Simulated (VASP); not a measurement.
# GaN (F-43m) in VASP: further runs

Aim: see how the results for GaN move with the level of theory and the settings. Levels: LDA, PBEsol, HSE06, PBE0. Tasks: band structure.

Program: VASP 6.6.1. These are calculated values, not measurements. Logs are shortened: lines on timing, memory, paths and dates and some standing lists are left out, and cuts for length are marked.

**The experiment to reproduce.**

A printed reference work, textbook reports, for a bulk crystal of GaN at 0 K: band gap 3.299 eV (direct).

The results are compared with them further down.

### 1 The crystal as given

The structure is cubic, space group F-43m (No. 216). The conventional cell has a = 4.495 Å, b = 4.495 Å, c = 4.495 Å, α = 90.00°, β = 90.00°, γ = 90.00°. Around Ga (site symmetry -43m) lie 4 N at 1.95 Å. N (site symmetry -43m) is surrounded by 4 Ga at 1.95 Å.

The cell was built by a generator and needn't be a form met in nature.

### 2 Band structure, LDA

INCAR

```
  ALGO = Normal
  EDIFF = 1E-7
  ENCUT = 520
  GGA = CA
  ISIF = 2
  ISMEAR = 0
  LASPH = True
  LCHARG = False
  LREAL = False
  LWAVE = False
  NBANDS = 16
  NELM = 80
  PREC = Accurate
  SIGMA = 0.03
```

KPOINTS

```
k-points
0
Gamma
  14 14 14
```

POSCAR

```
GaN                                     
1.0
   -0.0000000000      2.2475682107      2.2475682107
    2.2475682107      0.0000000000      2.2475682107
    2.2475682107      2.2475682107      0.0000000000
  Ga              N             
     1     1
Direct
     0.0000000000000000    0.0000000000000000    0.0000000000000000
     0.2500000000000000    0.2500000000000000    0.2500000000000000
```

KPOINTS_OPT

```
explicit points
109
Reciprocal
 0.0000000000  0.0000000000  0.0000000000 1
 0.0555555556  0.0000000000  0.0555555556 1
 0.1111111111  0.0000000000  0.1111111111 1
 0.1666666667  0.0000000000  0.1666666667 1
 0.2222222222  0.0000000000  0.2222222222 1
 0.2777777778  0.0000000000  0.2777777778 1
 0.3333333333  0.0000000000  0.3333333333 1
 0.3888888889  0.0000000000  0.3888888889 1
 0.4444444444  0.0000000000  0.4444444444 1
 0.5000000000  0.0000000000  0.5000000000 1
 0.5000000000  0.0000000000  0.5000000000 1
 0.5000000000  0.0277777778  0.5277777778 1
 0.5000000000  0.0555555556  0.5555555556 1
 0.5000000000  0.0833333333  0.5833333333 1
 0.5000000000  0.1111111111  0.6111111111 1
 0.5000000000  0.1388888889  0.6388888889 1
 0.5000000000  0.1666666667  0.6666666667 1
 0.5000000000  0.1944444444  0.6944444444 1
 0.5000000000  0.2222222222  0.7222222222 1
 0.5000000000  0.2500000000  0.7500000000 1
 0.5000000000  0.2500000000  0.7500000000 1
 0.4861111111  0.2638888889  0.7500000000 1
 0.4722222222  0.2777777778  0.7500000000 1
 0.4583333333  0.2916666667  0.7500000000 1
 0.4444444444  0.3055555556  0.7500000000 1
 0.4305555556  0.3194444444  0.7500000000 1
 0.4166666667  0.3333333333  0.7500000000 1
 0.4027777778  0.3472222222  0.7500000000 1
 0.3888888889  0.3611111111  0.7500000000 1
 0.3750000000  0.3750000000  0.7500000000 1
 0.3750000000  0.3750000000  0.7500000000 1
 0.3333333333  0.3333333333  0.6666666667 1
 0.2916666667  0.2916666667  0.5833333333 1
 0.2500000000  0.2500000000  0.5000000000 1
 0.2083333333  0.2083333333  0.4166666667 1
 0.1666666667  0.1666666667  0.3333333333 1
 0.1250000000  0.1250000000  0.2500000000 1
 0.0833333333  0.0833333333  0.1666666667 1
 0.0416666667  0.0416666667  0.0833333333 1
 0.0000000000  0.0000000000  0.0000000000 1
 0.0000000000  0.0000000000  0.0000000000 1
 0.0555555556  0.0555555556  0.0555555556 1
 0.1111111111  0.1111111111  0.1111111111 1
 0.1666666667  0.1666666667  0.1666666667 1
 0.2222222222  0.2222222222  0.2222222222 1
 0.2777777778  0.2777777778  0.2777777778 1
 0.3333333333  0.3333333333  0.3333333333 1
 0.3888888889  0.3888888889  0.3888888889 1
 0.4444444444  0.4444444444  0.4444444444 1
 0.5000000000  0.5000000000  0.5000000000 1
 0.5000000000  0.5000000000  0.5000000000 1
 0.5138888889  0.4722222222  0.5138888889 1
 0.5277777778  0.4444444444  0.5277777778 1
 0.5416666667  0.4166666667  0.5416666667 1
 0.5555555556  0.3888888889  0.5555555556 1
 0.5694444444  0.3611111111  0.5694444444 1
 0.5833333333  0.3333333333  0.5833333333 1
 0.5972222222  0.3055555556  0.5972222222 1
 0.6111111111  0.2777777778  0.6111111111 1
 0.6250000000  0.2500000000  0.6250000000 1
 0.6250000000  0.2500000000  0.6250000000 1
 0.6111111111  0.2500000000  0.6388888889 1
 0.5972222222  0.2500000000  0.6527777778 1
 0.5833333333  0.2500000000  0.6666666667 1
 0.5694444444  0.2500000000  0.6805555556 1
 0.5555555556  0.2500000000  0.6944444444 1
 0.5416666667  0.2500000000  0.7083333333 1
 0.5277777778  0.2500000000  0.7222222222 1
 0.5138888889  0.2500000000  0.7361111111 1
 0.5000000000  0.2500000000  0.7500000000 1
 0.5000000000  0.2500000000  0.7500000000 1
 0.5000000000  0.2777777778  0.7222222222 1
 0.5000000000  0.3055555556  0.6944444444 1
 0.5000000000  0.3333333333  0.6666666667 1
 0.5000000000  0.3611111111  0.6388888889 1
 0.5000000000  0.3888888889  0.6111111111 1
 0.5000000000  0.4166666667  0.5833333333 1
 0.5000000000  0.4444444444  0.5555555556 1
 0.5000000000  0.4722222222  0.5277777778 1
 0.5000000000  0.5000000000  0.5000000000 1
 0.5000000000  0.5000000000  0.5000000000 1
 0.4861111111  0.4861111111  0.5277777778 1
 0.4722222222  0.4722222222  0.5555555556 1
 0.4583333333  0.4583333333  0.5833333333 1
 0.4444444444  0.4444444444  0.6111111111 1
 0.4305555556  0.4305555556  0.6388888889 1
 0.4166666667  0.4166666667  0.6666666667 1
 0.4027777778  0.4027777778  0.6944444444 1
 0.3888888889  0.3888888889  0.7222222222 1
 0.3750000000  0.3750000000  0.7500000000 1
 0.6250000000  0.2500000000  0.6250000000 1
 0.6111111111  0.2222222222  0.6111111111 1
 0.5972222222  0.1944444444  0.5972222222 1
 0.5833333333  0.1666666667  0.5833333333 1
 0.5694444444  0.1388888889  0.5694444444 1
 0.5555555556  0.1111111111  0.5555555556 1
 0.5416666667  0.0833333333  0.5416666667 1
 0.5277777778  0.0555555556  0.5277777778 1
 0.5138888889  0.0277777778  0.5138888889 1
 0.5000000000  0.0000000000  0.5000000000 1
 0.0000000000  0.0000000000  0.0000000000 1
 0.3750000000  0.3750000000  0.7500000000 1
 0.5000000000  0.5000000000  0.5000000000 1
 0.6250000000  0.2500000000  0.6250000000 1
 0.5000000000  0.2500000000  0.7500000000 1
 0.5000000000  0.0000000000  0.5000000000 1
 0.4000000000  0.0000000000  0.4000000000 1
 0.4250000000  0.0000000000  0.4250000000 1
 0.4500000000  0.0000000000  0.4500000000 1
```

Potentials or basis: VASP PAW LDA potentials, release 64 (Ga_d, N).

Launch:

```console
> cat potpaw_LDA.64/Ga_d/POTCAR potpaw_LDA.64/N/POTCAR > POTCAR
> mpirun -np 1 vasp_std > vasp.out
```

OUTCAR:

```text
EDIFF = 1E-7
   ENCUT = 520
   GGA = CA
   ISIF = 2
   ISMEAR = 0
   LASPH = True
   LREAL = False
   NELM = 80
   PREC = Accurate

 ion  position               nearest neighbor table
   1  0.000  0.000  0.000-   2 1.95   2 1.95   2 1.95   2 1.95
   2  0.250  0.250  0.250-   1 1.95   1 1.95   1 1.95   1 1.95

  LATTYP: Found a face centered cubic cell.
 ALAT       =     4.4951364214

  Lattice vectors:

 A1 = (   0.0000000000,   2.2475682107,   2.2475682107)
 A2 = (   2.2475682107,   0.0000000000,   2.2475682107)
 A3 = (   2.2475682107,   2.2475682107,   0.0000000000)

Analysis of symmetry for initial positions (statically):
=====================================================================
 Subroutine PRICEL returns:
 Original cell was already a primitive cell.

 Routine SETGRP: Setting up the symmetry group for a
 face centered cubic supercell.

 Subroutine GETGRP returns: Found 24 space group operations
 (whereof 24 operations were pure point group operations)
 out of a pool of 48 trial point group operations.

The static configuration has the point symmetry T_d .

Analysis of symmetry for dynamics (positions and initial velocities):
=====================================================================
 Subroutine PRICEL returns:
 Original cell was already a primitive cell.

 Routine SETGRP: Setting up the symmetry group for a
 face centered cubic supercell.

 Subroutine GETGRP returns: Found 24 space group operations
 (whereof 24 operations were pure point group operations)
 out of a pool of 48 trial point group operations.

The dynamic configuration has the point symmetry T_d .

 Subroutine INISYM returns: Found 24 space group operations
 (whereof 24 operations are pure point group operations),
 and found     1 'primitive' translations

----------------------------------------------------------------------------------------

                                     Primitive cell

  volume of cell :      22.7075

  direct lattice vectors                    reciprocal lattice vectors
     0.000000000  2.247568211  2.247568211    -0.222462659  0.222462659  0.222462659
     2.247568211  0.000000000  2.247568211     0.222462659 -0.222462659  0.222462659
     2.247568211  2.247568211  0.000000000     0.222462659  0.222462659 -0.222462659

  length of vectors
     3.178541446  3.178541446  3.178541446     0.385316628  0.385316628  0.385316628

  position of ions in fractional coordinates (direct lattice)
[... 79 lines left out ...]
   EDIFF  = 0.1E-06   stopping-criterion for ELM
   LREAL  =      F    real-space projection
   EDIFFG = 0.1E-05   stopping-criterion for IOM
   NSW    =      0    number of steps for IOM
   IBRION =     -1    ionic relax: 0-MD 1-quasi-New 2-CG
   NFREE  =      0    steps in history (QN), initial steepest desc. (CG)
   ISIF   =      2    stress and relaxation
   ISYM   =      2    0-nonsym 1-usesym 2-fastsym
   POTIM  = 0.5000    time-step for ionic-motion
   TEBEG  =    0.0;   TEEND  =   0.0 temperature during run
   PSTRESS=    0.0 pullay stress
   NELECT =      18.0000    total number of electrons
   NUPDOWN=      -1.0000    fix difference up-down
   EMIN   =  10.00;   EMAX   =-10.00  energy-range for DOS
   EFERMI =   0.00;   METHOD = LEGACY
   ISMEAR =     0;   SIGMA  =   0.03  broadening in eV -4-tet -1-fermi 0-gaus
   EFERMI_NEDOS =   21; number of points for ismear=-14 and -15
   IALGO  =     38    algorithm
   IMIX   =      4    mixing-type and parameters
     AMIX     =   0.40;   BMIX     =  1.00
     AMIX_MAG =   1.60;   BMIX_MAG =  1.00
  volume/ion in A,a.u.               =      11.35        76.62
  Fermi-wavevector in a.u.,A,eV,Ry     =   1.515105  2.863134 31.232769  2.295544
  Thomas-Fermi vector in A             =   2.624674
   LORBIT       =      0    0 simple, 1 ext, 2 COOP (PROOUT), +10 PAW based schemes
   GGA     = CA    functional components
   LHFCALC =     F    Hartree Fock is set to
   AEXX    =    0.0000 exact exchange contribution
   IVDW    =     0    specifies the selected vdW correction
   LEPSILON=     F    determine dielectric tensor
   LRPA    =     F    only Hartree local field effects (RPA)
 non-spin polarized calculation
 Gauss-broadening in eV      SIGMA  =   0.03
  energy-cutoff  :      520.00
  volume of cell :       22.71
 maximum number of plane-waves:       624
   NGX = 11   NGY = 11   NGZ = 11

 number of electron      18.0000007 magnetization

 Free energy of the ion-electron system (eV)
  ---------------------------------------------------
  ext. energy  EPLUGINS =         0.00000000
  ---------------------------------------------------
  free energy    TOTEN  =       -13.93843812 eV

  energy without entropy =      -13.93843812  energy(sigma->0) =      -13.93843812

 E-fermi :   5.2413     XC(G=0): -12.1606

 val. band max:        5.1181901417   @ k =   0.0000   0.0000   0.0000
 cond. band min:       6.9173765782   @ k =   0.0000   0.0000   0.0000
 fundamental gap:      1.7991864365
 Fermi energy:         5.2413407969

 k-point     1 :       0.0000    0.0000    0.0000
  band No.  band energies     occupation
      1     -10.7532      2.00000
      2      -8.4422      2.00000
      3      -8.4422      2.00000
      4      -8.4422      2.00000
      5      -8.1162      2.00000
      6      -8.1162      2.00000
[... 433 lines left out ...]
      3      -8.3362      2.00000
      4      -8.2054      2.00000
      5      -8.0849      2.00000
      6      -7.9360      2.00000
[... 8 lines left out ...]
     15      24.0973      0.00000
     16      24.5088      0.00000

 [... further k-points ...]

------------------------ aborting loop because EDIFF is reached ----------------------------------------

  FORCE on cell =-STRESS in cart. coord.  units (eV):
  Direction    XX          YY          ZZ          XY          YZ          ZX
  --------------------------------------------------------------------------------------
  -------------------------------------------------------------------------------------
  Total       -0.5802283     -0.5802283     -0.5802283     -0.0000000      0.0000000      0.0000000
  in kB      -40.9393441    -40.9393441    -40.9393441     -0.0000000      0.0000000      0.0000000
  external PRESSURE =     -40.9393441 kB  Pullay stress =       0.0000000 kB

 VOLUME and BASIS-vectors are now :
 -----------------------------------------------------------------------------
  energy-cutoff  :      520.00
  volume of cell :       22.71
      direct lattice vectors                 reciprocal lattice vectors
     0.000000000  2.247568211  2.247568211    -0.222462659  0.222462659  0.222462659
     2.247568211  0.000000000  2.247568211     0.222462659 -0.222462659  0.222462659
     2.247568211  2.247568211  0.000000000     0.222462659  0.222462659 -0.222462659

 POSITION                                       TOTAL-FORCE (eV/Angst)
 -----------------------------------------------------------------------------------
      0.00000      0.00000      0.00000         0.000000      0.000000     -0.000000
      1.12378      1.12378      1.12378        -0.000000     -0.000000      0.000000
 -----------------------------------------------------------------------------------
    total drift:                                0.000002      0.000002      0.000002

  FREE ENERGIE OF THE ION-ELECTRON SYSTEM (eV)
  ---------------------------------------------------
  free  energy   TOTEN  =       -13.9384381239 eV

  energy  without entropy=      -13.9384381239  energy(sigma->0) =      -13.93843812
```

Wall time 23 s (1 thread of Intel Xeon Platinum 8488C (Sapphire Rapids), shared host); peak memory 0.17 GiB.

Results:

```yaml
Free_energy: -13.9384 eV
Pressure: -4.1 GPa
Band_gap_on_the_k_mesh: 1.80 eV, direct
Band_gap_along_the_path: 1.80 eV, direct
```

Levels at the corners of the path, in eV from the valence-band top:
```csv
point,band 6,band 7,band 8,band 9,band 10,band 11,band 12,band 13
Γ,-13.23,0.00,0.00,0.00,1.80,10.16,10.16,10.16
X,-11.37,-6.24,-2.76,-2.76,3.25,6.53,11.56,13.84
X,-11.37,-6.24,-2.76,-2.76,3.25,6.53,11.56,13.84
W,-11.07,-5.80,-3.78,-3.73,6.13,8.32,10.21,10.95
W,-11.07,-5.80,-3.78,-3.73,6.13,8.32,10.21,10.95
K,-11.20,-5.98,-4.35,-2.22,4.89,7.78,10.94,12.73
K,-11.20,-5.98,-4.35,-2.22,4.89,7.78,10.94,12.73
Γ,-13.23,0.00,0.00,0.00,1.80,10.16,10.16,10.16
Γ,-13.23,0.00,0.00,0.00,1.80,10.16,10.16,10.16
L,-11.85,-7.17,-0.99,-0.99,4.60,8.64,10.25,10.25
L,-11.85,-7.17,-0.99,-0.99,4.60,8.64,10.25,10.25
U,-11.20,-5.98,-4.35,-2.22,4.89,7.78,10.94,12.73
U,-11.20,-5.98,-4.35,-2.22,4.89,7.78,10.94,12.73
W,-11.07,-5.80,-3.78,-3.73,6.13,8.32,10.21,10.95
W,-11.07,-5.80,-3.78,-3.73,6.13,8.32,10.21,10.95
L,-11.85,-7.17,-0.99,-0.99,4.60,8.64,10.25,10.25
L,-11.85,-7.17,-0.99,-0.99,4.60,8.64,10.25,10.25
K,-11.20,-5.98,-4.35,-2.22,4.89,7.78,10.94,12.73
U,-11.20,-5.98,-4.35,-2.22,4.89,7.78,10.94,12.73
X,-11.37,-6.24,-2.76,-2.76,3.25,6.53,11.56,13.84
```

(Continued in part 2 of 2.)
